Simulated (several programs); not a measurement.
What each method gives for SiC (4H polytype)

SiC in the 4H polytype structure, relaxed with r2SCAN in the unnamed code, was computed with several methods. It is hexagonal, P6_3mc (No. 186); a = 3.078 Å, c = 10.077 Å in the conventional setting, 10.33 Å³ an atom. Si is surrounded by 4 C at 1.88–1.89 Å; Si is surrounded by 4 C at 1.89 Å; C is surrounded by 4 Si at 1.89 Å; C is surrounded by 4 Si at 1.88–1.89 Å. Calculated for a static, non-magnetic cell.

```cif
data_structure
_symmetry_space_group_name_H-M 'P 1'
_symmetry_Int_Tables_number 1
_cell_length_a 3.0776
_cell_length_b 3.0776
_cell_length_c 10.0767
_cell_angle_alpha 90.000
_cell_angle_beta 90.000
_cell_angle_gamma 120.000
_cell_volume 82.65
loop_
_atom_site_label
_atom_site_type_symbol
_atom_site_fract_x
_atom_site_fract_y
_atom_site_fract_z
_atom_site_occupancy
Si1 Si 0.00000 0.00000 0.99986 1
Si2 Si 0.33333 0.66667 0.24991 1
Si3 Si 0.00000 0.00000 0.49986 1
Si4 Si 0.66667 0.33333 0.74991 1
C1 C 0.00000 0.00000 0.18728 1
C2 C 0.33333 0.66667 0.43795 1
C3 C 0.00000 0.00000 0.68728 1
C4 C 0.66667 0.33333 0.93795 1
```

Gaps and times are for a single point on this cell; volume and bulk modulus come from each method's own relaxation or energy curve at fixed shape, which is too stiff where a cell has free coordinates or axes. Times are rough, from shared hosts (Arm Neoverse V1; Intel Xeon Platinum 8375C CPU @ 2.90GHz; NVIDIA H100 80GB HBM3). A double dagger marks a value from a curve with shape and coordinates held. A star marks a curve whose lowest point is an end point. PM6 (MOPAC), PM7 (MOPAC), GFN1-xTB (tblite), GFN2-xTB (tblite) treat a cluster of cells at its zone centre, which samples few k points: where these miss a band edge, the gap comes out too large for that reason alone. Gaps from k meshes are read at a limited set of points (mesh, symmetry points, PBE's band edges), so each method's own least gap may be somewhat smaller. Force fields have no electrons; where one was fitted to this phase, its volume and modulus reflect the fit. xTB and the PM methods were fitted mostly to molecules, and can miss a solid's gap by electronvolts. Minimal bases can be far off for gaps. Times of the plane-wave ladder aren't listed, since it ran on unlike processors and cards. GLLB-SC's gap includes the derivative discontinuity. d marks a direct gap, i an indirect one (no mark: not told apart), a dash a value that wasn't computed or didn't pass its checks.

```csv
method,kind,gap (eV),own volume (Å³/atom),bulk modulus (GPa),atoms computed,processor time
PBEsol,semilocal,–,10.33,–,8,–
SiC.vashishta (LAMMPS),force field,–,10.29,222‡,8,–
SiCGe.tersoff (LAMMPS),force field,–,10.09,–,8,–
SiC_Erhart-Albe.tersoff (LAMMPS),force field,–,10.36,224‡,8,–
non-self-consistent DFTB (CP2K),tight binding,7.52 d,–,–,8,–
light PBE (260 eV and a coarse mesh),light plane-wave,2.16 i,–,–,8,2.1 s
GFN1-xTB (tblite),tight binding,2.43,11.30*‡,203*‡,cluster,–
LDA,semilocal,2.18 i,10.14,–,8,–
PBE,semilocal,2.23 i,10.50,213‡,8,–
PBE/SZV (CP2K),small basis,6.20 i,11.27*‡,199*‡,8,–
GFN2-xTB (tblite),tight binding,2.69,10.47‡,234‡,cluster,–
PM7 (MOPAC),semi-empirical,7.67,11.17‡,345‡,cluster,–
r2SCAN,semilocal,2.60 i,10.33,228‡,8,–
PBE/DZVP (CP2K),small basis,2.31 i,10.45‡,213‡,8,–
GLLB-SC (GPAW),model potential,3.64,–,–,8,–
PM6 (MOPAC),semi-empirical,11.42,–,–,cluster,–
PBE0,hybrid,3.87 i,–,–,8,–
HSE06,hybrid,3.14 i,–,–,8,–
r2SCAN0,hybrid,4.10 i,–,–,8,–
DDH-PBE0,hybrid,3.14 i,–,–,8,–
```

Against HSE06 (3.14 eV) and with closed or daggered gaps left aside, the nearest gap at the points sampled is that of DDH-PBE0 (0.00 eV) and the farthest that of PM6 (MOPAC) (+8.28 eV). HSE06 is only a yardstick of convenience, and nearness to it can be luck.

Volumes against r2SCAN's: PBEsol 0.0 %, SiC.vashishta (LAMMPS) -0.4 %, SiCGe.tersoff (LAMMPS) -2.4 %, SiC_Erhart-Albe.tersoff (LAMMPS) +0.2 %, LDA -1.9 %, PBE +1.6 %.
